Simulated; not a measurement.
# SiO2 (alpha-cristobalite): the structure under pressure, part 2 of 3

The task, for SiO2 (alpha-cristobalite): follow the structure under pressure.

DFT PBEsol, scalar-relativistic, plane waves, PAW.

### Step 3. Cell and atoms relaxed at 1.5 GPa

It takes the final geometry of step 2.

File input.yaml:

```yaml
crystal:
  lattice:
    - [5.0300511002, 0.0, 0.0]
    - [0.0, 5.0300511002, 0.0]
    - [0.0, 0.0, 7.0137006431]
  atoms:
    - { symbol: Si, position: [0.2977403133, 0.2977403133, 0.0] }
    - { symbol: Si, position: [0.2022596867, 0.7977403133, 0.25] }
    - { symbol: Si, position: [0.7022596867, 0.7022596867, 0.5] }
    - { symbol: Si, position: [0.7977403133, 0.2022596867, 0.75] }
    - { symbol: O, position: [0.2397211855, 0.1012378818, 0.1779904069] }
    - { symbol: O, position: [0.3987621182, 0.7397211855, 0.4279904069] }
    - { symbol: O, position: [0.7602788145, 0.8987621182, 0.6779904069] }
    - { symbol: O, position: [0.6012378818, 0.2602788145, 0.9279904069] }
    - { symbol: O, position: [0.7397211855, 0.3987621182, 0.5720095931] }
    - { symbol: O, position: [0.8987621182, 0.7602788145, 0.3220095931] }
    - { symbol: O, position: [0.2602788145, 0.6012378818, 0.0720095931] }
    - { symbol: O, position: [0.1012378818, 0.2397211855, 0.8220095931] }
scf:
  occupations: { method: fixed }
output:
  forces: true
  stress: true
  eigenvalues: true
hamiltonian:
  xc: pbesol
basis:
  ecutwfc: 600
kpoints:
  mp_grid: { grid: [5, 5, 4] }
relax:
  f_tol: 0.002
  max_steps: 60
  cell: { stress_tol: 0.01, p_target: 1.5 }
```

Launch:

```
$ dft run input.yaml --threads 4 --pin off --max-ram 10240MiB --backend cpu --events-out ev --progress --plain --runs-dir out
```

The program printed:

```text
Warning: RAYON_NUM_THREADS=4 ignored (pool sized by the plan → 4); use --threads N
Engine: dft, x86_64-unknown-linux-gnu
Pseudopotentials: kind: paw
Pseudopotential: Si, paw, valence charge 4, recommended cutoff 420 eV (normal), Si.paw
Pseudopotential: O, paw, valence charge 6, recommended cutoff 420 eV (normal), O.paw
Functional definition: PBEsol
  exchange = pbesol_x
  correlation = pbesol_c
Crystal: 12 atoms, lattice volume = 177.457 Å³
Basis set: ecut = 600 eV, 5913 PW (Γ), exchange–correlation on 90×90×120 points (8 copies of the dense FFT grid, shifted against one another)
Bands: 44, of which v1, the nominal top of the filled ones, is band 32 counted from 1 (31 counted from 0)
Symmetry: 8 space group operations
Space group: P41212 (ITA 92), of the structure as read, at distance tolerance 5.6e-5 Å
k-points: 18 of 100 (time reversal used)
Non-local potential: Si, projectors of the file, l = 0: 2, l = 1: 2, l = 2: 2
Non-local potential: O, projectors of the file, l = 0: 2, l = 1: 2, l = 2: 1
PAW form: soft (Blöchl's): semilocal exchange-correlation on the pseudo side does not see the compensation charge
PAW frozen core: Si, regenerated for the run's functional, and the local potential with it (the file was generated under x = pbe(κ = 0.804, μ = 0.2195149727645171), c = pbe(β = 0.06672455060314922))
PAW frozen core: O, regenerated for the run's functional, and the local potential with it (the file was generated under x = pbe(κ = 0.804, μ = 0.2195149727645171), c = pbe(β = 0.06672455060314922))
PAW one-centre angular grid: Si, 110 points (default); XC on 64 Gauss nodes
PAW one-centre angular grid: O, 110 points (default); XC on 64 Gauss nodes
Initial density: superposition of atomic densities (neutral atoms: chi_scale 0, normalization atom), corrected by the library's trained network
Initial wavefunctions: pseudopotential atomic-orbital guess
Functional: x = pbesol(κ = 0.804, μ = 0.12345679012345678), c = pbesol(β = 0.046)
SCF iter   1: F=—  HF=-6986.552635 eV  |F-HF|=—  |Δ(HF+E_count)|=         —  Δρ=1.04e-2  dr2=1.46e-1  ethr=1.77e-3  ⟨swp⟩=4.7  Hψ=3394  notcnv=0  defer=166
preconditioner: auto → Resta (q_TF=auto, 2.302 Å⁻¹)  ε∞=2.8  [insulator: Δε(μ)=5.446 eV  Ē_g=16.412 eV  n_scr=36 (ndim 8)  ℏωp=22.3 eV  f_vac=0.240  ε∞_Penn≈2.8]
SCF iter   2: F=—  HF=-6986.512331 eV  |F-HF|=—  |Δ(HF+E_count)|=   4.03e-2  Δρ=1.61e-3  dr2=1.25e-3  ethr=2.28e-4  ⟨swp⟩=2.0  Hψ=1404  notcnv=0  defer=178
SCF iter   3: F=—  HF=-6986.512522 eV  |F-HF|=—  |Δ(HF+E_count)|=   1.91e-4  Δρ=6.75e-4  dr2=3.16e-4  ethr=1.95e-6  ⟨swp⟩=2.0  Hψ=1165  notcnv=0  defer=179
SCF iter   4: F=—  HF=-6986.512699 eV  |F-HF|=—  |Δ(HF+E_count)|=   1.77e-4  Δρ=8.56e-5  dr2=1.17e-5  ethr=4.94e-7  ⟨swp⟩=2.1  Hψ=1050  notcnv=0  defer=179
SCF iter   5: F=—  HF=-6986.512629 eV  |F-HF|=—  |Δ(HF+E_count)|=   7.04e-5  Δρ=1.06e-5  dr2=1.78e-7  ethr=1.82e-8  ⟨swp⟩=2.0  Hψ=1103  notcnv=0  defer=161
SCF iter   6: F=-6986.512629 eV  HF=-6986.512629 eV  |F-HF|=6.00e-9  |Δ(HF+E_count)|=   5.27e-7  Δρ=3.98e-6  dr2=2.27e-8  ethr=1.56e-10  ⟨swp⟩=15.2  Hψ=4879  notcnv=0
SCF 1 converged in 6 iterations: F = -6986.512629 eV  dr2 = 2.27e-8
relax step   1: F+E_penalty+E_count = -6986.51262944 eV  Δ(F+E_penalty+E_count) = +0.000e0 eV  max|allowed force component| = 1.112e-3 eV/Å  Δτ_max = 0.0000 Å  P = +0.000 GPa  Ω = 177.457 Å³  (6 SCF iters, dr2 threshold 1.00e-7 eV, accepted)
Crystal: 12 atoms, lattice volume = 175.788 Å³
Basis set: ecut = 600 eV, 5847 PW (Γ), exchange–correlation on 90×90×120 points (8 copies of the dense FFT grid, shifted against one another)
Initial density: handed on by an earlier stage of this run
Initial wavefunctions: those handed on with the density
iter 1 solved again at ethr=9.51e-6 eV; its pass at ethr=3.10e-3 eV (dr2=6.09e-3 eV) is discarded
SCF iter   1: F=—  HF=-6986.512023 eV  |F-HF|=—  |Δ(HF+E_count)|=         —  Δρ=2.16e-3  dr2=5.47e-3  ethr=9.51e-6  ⟨swp⟩=3.0  Hψ=2946  notcnv=0  defer=180
preconditioner: auto → Resta (q_TF=auto, 2.305 Å⁻¹)  ε∞=2.8  [insulator: Δε(μ)=5.610 eV  Ē_g=16.548 eV  n_scr=36 (ndim 8)  ℏωp=22.4 eV  f_vac=0.230  ε∞_Penn≈2.8]
SCF iter   2: F=—  HF=-6986.510793 eV  |F-HF|=—  |Δ(HF+E_count)|=   1.23e-3  Δρ=1.08e-3  dr2=9.80e-4  ethr=8.54e-6  ⟨swp⟩=2.0  Hψ=1165  notcnv=0  defer=179
SCF iter   3: F=—  HF=-6986.510595 eV  |F-HF|=—  |Δ(HF+E_count)|=   1.98e-4  Δρ=3.50e-4  dr2=1.56e-4  ethr=1.53e-6  ⟨swp⟩=2.0  Hψ=1241  notcnv=0  defer=175
SCF iter   4: F=—  HF=-6986.510595 eV  |F-HF|=—  |Δ(HF+E_count)|=   4.91e-8  Δρ=5.52e-5  dr2=4.42e-6  ethr=2.44e-7  ⟨swp⟩=2.5  Hψ=1276  notcnv=0  defer=180
SCF iter   5: F=-6986.510603 eV  HF=-6986.510602 eV  |F-HF|=5.26e-7  |Δ(HF+E_count)|=   7.34e-6  Δρ=8.90e-6  dr2=2.07e-7  ethr=1.87e-9  ⟨swp⟩=13.3  Hψ=5022  notcnv=0
SCF 2 converged in 5 iterations: F = -6986.510603 eV  dr2 = 2.07e-7
relax step   2: F+E_penalty+E_count = -6986.51060299 eV  Δ(F+E_penalty+E_count) = +2.026e-3 eV  max|allowed force component| = 5.055e-2 eV/Å  Δτ_max = 0.0119 Å  P = +0.734 GPa  Ω = 175.788 Å³  energy of the carried Pulay correction = +2.245e-4 eV  (5 SCF iters, dr2 threshold 1.20e-6 eV, accepted)
Crystal: 12 atoms, lattice volume = 170.016 Å³
Basis set: ecut = 600 eV, 5659 PW (Γ), exchange–correlation on 90×90×120 points (8 copies of the dense FFT grid, shifted against one another)
iter 1 solved again at ethr=1.29e-4 eV; its pass at ethr=3.10e-3 eV (dr2=8.22e-2 eV) is discarded
SCF iter   1: F=—  HF=-6986.507783 eV  |F-HF|=—  |Δ(HF+E_count)|=         —  Δρ=8.88e-3  dr2=8.33e-2  ethr=1.29e-4  ⟨swp⟩=1.1  Hψ=3471  notcnv=0  defer=171
preconditioner: auto → Resta (q_TF=auto, 2.318 Å⁻¹)  ε∞=2.9  [insulator: Δε(μ)=5.686 eV  Ē_g=16.672 eV  n_scr=36 (ndim 8)  ℏωp=22.8 eV  f_vac=0.205  ε∞_Penn≈2.9]
SCF iter   2: F=—  HF=-6986.489576 eV  |F-HF|=—  |Δ(HF+E_count)|=   1.82e-2  Δρ=4.64e-3  dr2=1.74e-2  ethr=1.29e-4  ⟨swp⟩=2.4  Hψ=1177  notcnv=0  defer=179
SCF iter   3: F=—  HF=-6986.487303 eV  |F-HF|=—  |Δ(HF+E_count)|=   2.27e-3  Δρ=1.35e-3  dr2=2.29e-3  ethr=2.72e-5  ⟨swp⟩=3.1  Hψ=1303  notcnv=0  defer=179
SCF iter   4: F=—  HF=-6986.487090 eV  |F-HF|=—  |Δ(HF+E_count)|=   2.13e-4  Δρ=2.45e-4  dr2=6.79e-5  ethr=3.57e-6  ⟨swp⟩=2.0  Hψ=1161  notcnv=0  defer=179
SCF iter   5: F=—  HF=-6986.487103 eV  |F-HF|=—  |Δ(HF+E_count)|=   1.29e-5  Δρ=3.84e-5  dr2=2.98e-6  ethr=1.06e-7  ⟨swp⟩=2.3  Hψ=1236  notcnv=0  defer=173
SCF iter   6: F=-6986.487111 eV  HF=-6986.487111 eV  |F-HF|=1.72e-7  |Δ(HF+E_count)|=   8.16e-6  Δρ=6.12e-6  dr2=5.77e-8  ethr=1.87e-9  ⟨swp⟩=14.7  Hψ=5157  notcnv=0
SCF 3 converged in 6 iterations: F = -6986.487111 eV  dr2 = 5.77e-8
relax step   3: F+E_penalty+E_count = -6986.48711117 eV  Δ(F+E_penalty+E_count) = +2.349e-2 eV  max|allowed force component| = 1.435e-1 eV/Å  Δτ_max = 0.0553 Å  P = +2.262 GPa  Ω = 170.016 Å³  energy of the carried Pulay correction = +1.030e-3 eV  (6 SCF iters, dr2 threshold 1.20e-6 eV, accepted)
[... 11 lines left out ...]
relax step   4: F+E_penalty+E_count = -6986.45968601 eV  Δ(F+E_penalty+E_count) = +2.743e-2 eV  max|allowed force component| = 1.194e-1 eV/Å  Δτ_max = 0.0657 Å  P = +2.569 GPa  Ω = 164.495 Å³  energy of the carried Pulay correction = +1.843e-3 eV  (6 SCF iters, dr2 threshold 1.20e-6 eV, accepted)
[... 11 lines left out ...]
relax step   5: F+E_penalty+E_count = -6986.44948452 eV  Δ(F+E_penalty+E_count) = +1.020e-2 eV  max|allowed force component| = 7.872e-3 eV/Å  Δτ_max = 0.0449 Å  P = +1.484 GPa  Ω = 161.757 Å³  energy of the carried Pulay correction = +2.264e-3 eV  (6 SCF iters, dr2 threshold 1.20e-6 eV, accepted)
[... 10 lines left out ...]
relax step   6: F+E_penalty+E_count = -6986.44404540 eV  Δ(F+E_penalty+E_count) = +5.439e-3 eV  max|allowed force component| = 9.797e-4 eV/Å  Δτ_max = 0.0075 Å  P = +1.490 GPa  Ω = 161.142 Å³  energy of the carried Pulay correction = +2.360e-3 eV  (6 SCF iters, dr2 threshold 4.68e-9 eV, accepted)
[... 9 lines left out ...]
relax step   7: F+E_penalty+E_count = -6986.44363855 eV  Δ(F+E_penalty+E_count) = +4.069e-4 eV  max|allowed force component| = 1.398e-4 eV/Å  Δτ_max = 0.0004 Å  P = +1.500 GPa  Ω = 161.098 Å³  energy of the carried Pulay correction = +2.367e-3 eV  (5 SCF iters, dr2 threshold 3.78e-10 eV, accepted)
[... 11 lines left out ...]
relax step   8: F+E_penalty+E_count = -6986.44187701 eV  Δ(F+E_penalty+E_count) = +1.762e-3 eV  max|allowed force component| = 3.124e-4 eV/Å  Δτ_max = 0.0000 Å  P = +1.491 GPa  Ω = 161.098 Å³  stress off target by 1.01e-2 GPa  SCF on the basis re-selected at this cell (its energy is not comparable with the rows above)  (6 SCF iters)
[... 11 lines left out ...]
relax step   9: F+E_penalty+E_count = -6986.44085913 eV  Δ(F+E_penalty+E_count) = +1.018e-3 eV  max|allowed force component| = 2.559e-4 eV/Å  Δτ_max = 0.0012 Å  P = +1.500 GPa  Ω = 160.986 Å³  energy of the carried Pulay correction = +1.668e-5 eV  (6 SCF iters, dr2 threshold 2.55e-10 eV, accepted)
iter 1 solved again at ethr=3.45e-8 eV; its pass at ethr=3.10e-3 eV (dr2=2.21e-5 eV) is discarded
SCF iter   1: F=—  HF=-6986.440901 eV  |F-HF|=—  |Δ(HF+E_count)|=         —  Δρ=1.90e-6  dr2=1.49e-9  ethr=3.45e-8  ⟨swp⟩=3.3  Hψ=5537  notcnv=0  defer=179
eigensolver tolerance schedule: the retry pair's looser diagonalisation over-reported the residual by 14791.72 of it (diagonalisation noise at 0.20 of the residual, at the tolerance the schedule requests for it); recorded, not acted on — ethr = c·dr2/N_el stays at c = 1.0e-1
preconditioner: auto → Resta (q_TF=auto, 2.340 Å⁻¹)  ε∞=3.0  [insulator: Δε(μ)=5.669 eV  Ē_g=16.659 eV  n_scr=36 (ndim 8)  ℏωp=23.4 eV  f_vac=0.168  ε∞_Penn≈3.0]
SCF iter   2: F=—  HF=-6986.440843 eV  |F-HF|=—  |Δ(HF+E_count)|=   5.81e-5  Δρ=9.97e-7  dr2=5.41e-10  ethr=2.33e-12  ⟨swp⟩=4.0  Hψ=2005  notcnv=0  defer=178
SCF iter   3: F=—  HF=-6986.440843 eV  |F-HF|=—  |Δ(HF+E_count)|=  1.64e-11  Δρ=6.51e-7  dr2=1.81e-10  ethr=1.00e-12  ⟨swp⟩=1.5  Hψ=883  notcnv=0  defer=178
SCF iter   4: F=—  HF=-6986.440843 eV  |F-HF|=—  |Δ(HF+E_count)|=  9.82e-11  Δρ=2.57e-7  dr2=3.65e-11  ethr=1.00e-12  ⟨swp⟩=1.0  Hψ=694  notcnv=0  defer=178
SCF iter   5: F=-6986.440843 eV  HF=-6986.440843 eV  |F-HF|=9.09e-13  |Δ(HF+E_count)|=  1.82e-11  Δρ=1.62e-8  dr2=4.18e-13  ethr=1.00e-12  ⟨swp⟩=14.8  Hψ=5782  notcnv=0
SCF 10 converged in 5 iterations: F = -6986.440843 eV  dr2 = 4.18e-13
relax step  10: F+E_penalty+E_count = -6986.44084318 eV  Δ(F+E_penalty+E_count) = +1.595e-5 eV  max|allowed force component| = 2.559e-4 eV/Å  Δτ_max = 0.0000 Å  P = +1.500 GPa  Ω = 160.986 Å³  stress off target by 3.16e-4 GPa  SCF on the basis re-selected at this cell (its energy is not comparable with the rows above)  (5 SCF iters)
basis re-selected at this cell: Δ(F+E_penalty+E_count) = +1.595e-5 eV, ΔP = -0.000 GPa vs the last step (what re-selecting the basis moved, of the pressure what is left beyond the Pulay correction that the steps carried, after the strain that the cell walked since its last selection, with what the two solves' SCF thresholds leave and, on support functions, any second-order correction that the steps lacked; it is no measure of the basis error at this ecutwfc). This SCF's stress stands 3.16e-4 GPa from its target on what of the cell is left free (relax.cell.stress_tol is 1.00e-2 GPa) and its largest allowed force component is 2.56e-4 eV/Å (relax.f_tol is 2.00e-3 eV/Å): within both
SCF converged after 5 iterations
Free energy (F): -6986.440843 eV
Harris-Foulkes:  -6986.440843 eV  (|F-HF|=9.09e-13)
Internal energy: -6986.440843 eV  (E = F + TS)
E sigma→0 (E₀):  -6986.440843 eV
Fermi energy:    1.878608 eV
--- Per-component energies (eV) ---
  E_band       = -318.802971
  E_kinetic    = 1603.334847
  E_local      = -4180.524521  (includes V_loc(G=0)·N_el)
  E_nonlocal   = 485.497718
  E_hartree    = 1510.287474
  E_xc         = -806.389926
  E_vxc        = -941.515481  (∫ρ·V_xc dr)
  E_paw        = -3223.705058  (= ΣΔE_a)
  E_vpaw       = -306.175517  (= ΣTr[D̂ρ^β])
  E_aug_tail   = 0.005059  (compensation charges beyond the density's cutoff)
  E_ewald      = -2375.354981
  E_core_change = 0.408546  (= ΣΔE_core)
  E_smearing   = -0.000000  (= −TS)
  E_closure    = -0.000000  (closes the sum)
  Σ components = -6986.440843   (vs F -6986.440843, Δ=0.00e0)
--- Forces (eV/Å), atoms counted from 1 ---
  atom   1  Si     0.00025587     0.00025587    -0.00000000
  atom   2  Si    -0.00025587     0.00025587     0.00000000
  atom   3  Si    -0.00025587    -0.00025587    -0.00000000
  atom   4  Si     0.00025587    -0.00025587     0.00000000
  atom   5  O      0.00002777    -0.00004326     0.00000210
  atom   6  O      0.00004326     0.00002777     0.00000210
  atom   7  O     -0.00002777     0.00004326     0.00000210
  atom   8  O     -0.00004326    -0.00002777     0.00000210
  atom   9  O      0.00002777     0.00004326    -0.00000210
  atom  10  O      0.00004326    -0.00002777    -0.00000210
  atom  11  O     -0.00002777    -0.00004326    -0.00000210
  atom  12  O     -0.00004326     0.00002777    -0.00000210
  max |Σ_I F_I| component: 1.04e-17 eV/Å
--- Stress (GPa, compression-positive) ---
        1.499684      -0.000000       0.000000
       -0.000000       1.499684       0.000000
        0.000000       0.000000       1.500230
  P = ⅓ Tr σ = 1.4999 GPa (14.999 kbar)
--- Band table (eV; the first three rows and the last of 18) ---
  k-point 0: bands = ["-17.5073", "-16.5599", "-16.5599", "-15.3865", "-15.3098", "-15.3098", "-15.3094", "-15.3091", "-7.3746", "-5.3187", "-5.3187", "-3.8939", "-3.7075", "-3.7075", "-3.1950", "-3.0004", "-1.2278", "-1.1625", "-1.1625", "-0.5048", "-0.2762", "0.0031", "0.2424", "0.2656", "0.2656", "0.4029", "0.6106", "0.6106", "1.1439", "1.4467", "1.4467", "1.8786", "7.5479", "10.6181", "10.6181", "11.2760", "11.2760", "11.3491", "12.1996", "12.5839", "13.1615", "13.1615", "13.5867", "13.7569"]
  k-point 1: bands = ["-17.4396", "-16.9394", "-16.1501", "-15.4903", "-15.3125", "-15.3105", "-15.3080", "-15.3068", "-7.2012", "-6.0538", "-4.6613", "-3.9671", "-3.7039", "-3.5700", "-3.3184", "-3.0991", "-1.1431", "-1.1162", "-1.0350", "-0.4804", "-0.2274", "0.0214", "0.0772", "0.1173", "0.2289", "0.3293", "0.5523", "1.0088", "1.1730", "1.2087", "1.4558", "1.7693", "7.9335", "10.0598", "10.7093", "11.2191", "11.3156", "11.8533", "11.9099", "12.9832", "12.9909", "13.0072", "13.2368", "13.5261"]
  k-point 2: bands = ["-17.2435", "-17.2435", "-15.7691", "-15.7691", "-15.3125", "-15.3125", "-15.3063", "-15.3063", "-6.7252", "-6.7252", "-4.2044", "-4.2044", "-3.5497", "-3.5497", "-3.3355", "-3.3355", "-1.0637", "-1.0637", "-0.7010", "-0.7010", "-0.1198", "-0.1198", "0.1080", "0.1080", "0.1361", "0.1361", "0.8460", "0.8460", "1.2407", "1.2407", "1.5017", "1.5017", "8.9018", "8.9018", "11.0266", "11.0266", "11.7032", "11.7032", "12.5205", "12.5205", "12.7488", "12.7488", "13.4000", "13.4000"]
  k-point 17: bands = ["-16.7364", "-16.7364", "-16.2792", "-16.2792", "-15.4046", "-15.4046", "-15.3997", "-15.3997", "-5.8137", "-5.8137", "-4.9586", "-4.9586", "-3.0937", "-3.0937", "-3.0489", "-3.0489", "-1.3139", "-1.3139", "-0.8883", "-0.8883", "-0.6019", "-0.6019", "-0.1019", "-0.1019", "0.5103", "0.5103", "0.5698", "0.5698", "1.1601", "1.1601", "1.5034", "1.5034", "10.5426", "10.5426", "11.1848", "11.1848", "11.5833", "11.5833", "11.8138", "11.8138", "12.0776", "12.0776", "12.4712", "12.4712"]
--- Relaxed structure (8 steps of the walk, 8 accepted, 2 SCFs on fresh bases) ---
  F+E_penalty+E_count = -6986.44084318 eV   max|allowed force component| = 2.559e-4 eV/Å   (the final SCF, on the basis selected at the relaxed cell)
  cell:  # Å, volume = 160.9865 Å³
    - [4.88906655601279, 2.585870679766959e-34, 9.460831146246661e-18]
    - [6.03369825278957e-34, 4.88906655601279, -3.450286661477739e-34]
    - [1.319180186699343e-17, -4.810938586387974e-34, 6.734999060861197]
  atoms:
    - { symbol: Si, position: [0.3130212893806616, 0.3130212893806616, -4.358950907664956e-19] }
    - { symbol: Si, position: [0.1869787106193384, 0.8130212893806614, 0.25000000000000006] }
    - { symbol: Si, position: [0.6869787106193385, 0.6869787106193385, 0.5000000000000001] }
    - { symbol: Si, position: [0.8130212893806614, 0.1869787106193384, 0.75] }
    - { symbol: O, position: [0.23328799794809665, 0.13139085320490526, 0.19277408119865255] }
    - { symbol: O, position: [0.3686091467950947, 0.7332879979480966, 0.4427740811986525] }
    - { symbol: O, position: [0.7667120020519032, 0.8686091467950947, 0.6927740811986525] }
    - { symbol: O, position: [0.6313908532049051, 0.2667120020519033, 0.9427740811986526] }
    - { symbol: O, position: [0.7332879979480966, 0.3686091467950947, 0.5572259188013476] }
    - { symbol: O, position: [0.8686091467950947, 0.7667120020519032, 0.30722591880134764] }
    - { symbol: O, position: [0.2667120020519033, 0.6313908532049051, 0.05722591880134755] }
    - { symbol: O, position: [0.13139085320490526, 0.23328799794809665, 0.8072259188013479] }
```

Run time: 38 s. Hardware: 4 threads of Intel Xeon Platinum 8488C (Sapphire Rapids), shared host; peak memory 0.78 GiB.

Step by step:

```
step  E - E(step 1) (eV/cell)  largest force component (eV/Å)  pressure (GPa)  volume (Å³)
   1                   0.0000                          0.0011            0.00       177.46
   2                   0.0020                          0.0506            0.73       175.79
   3                   0.0255                          0.1435            2.26       170.02
   4                   0.0529                          0.1194            2.57       164.49
   5                   0.0631                          0.0079            1.48       161.76
   6                   0.0686                          0.0010            1.49       161.14
   7                   0.0690                          0.0001            1.50       161.10
   8                   0.0708                          0.0003            1.49       161.10
   9                   0.0718                          0.0003            1.50       160.99
  10                   0.0718                          0.0003            1.50       160.99
```

Step 1 is the start. Steps 8, 10 each repeat the geometry before them on a plane-wave basis chosen anew, so the energy can jump there without any move.

«Before» is this run's own start.

|  | before | after | change |
| --- | --- | --- | --- |
| a (Å) | 5.030 | 4.889 | -2.8 % |
| b (Å) | 5.030 | 4.889 | -2.8 % |
| c (Å) | 7.014 | 6.735 | -4.0 % |
| volume (Å³/atom) | 14.79 | 13.42 | -9.3 % |
| shortest distance (Å) | 1.619 | 1.619 | 0.0 % |
| space group (0.01 Å) | P4_12_12 | P4_12_12 | same |

Forces and stress were held to the start's 8 operations: a distortion of lower symmetry was not tested.

(Continued in part 3 of 3.)
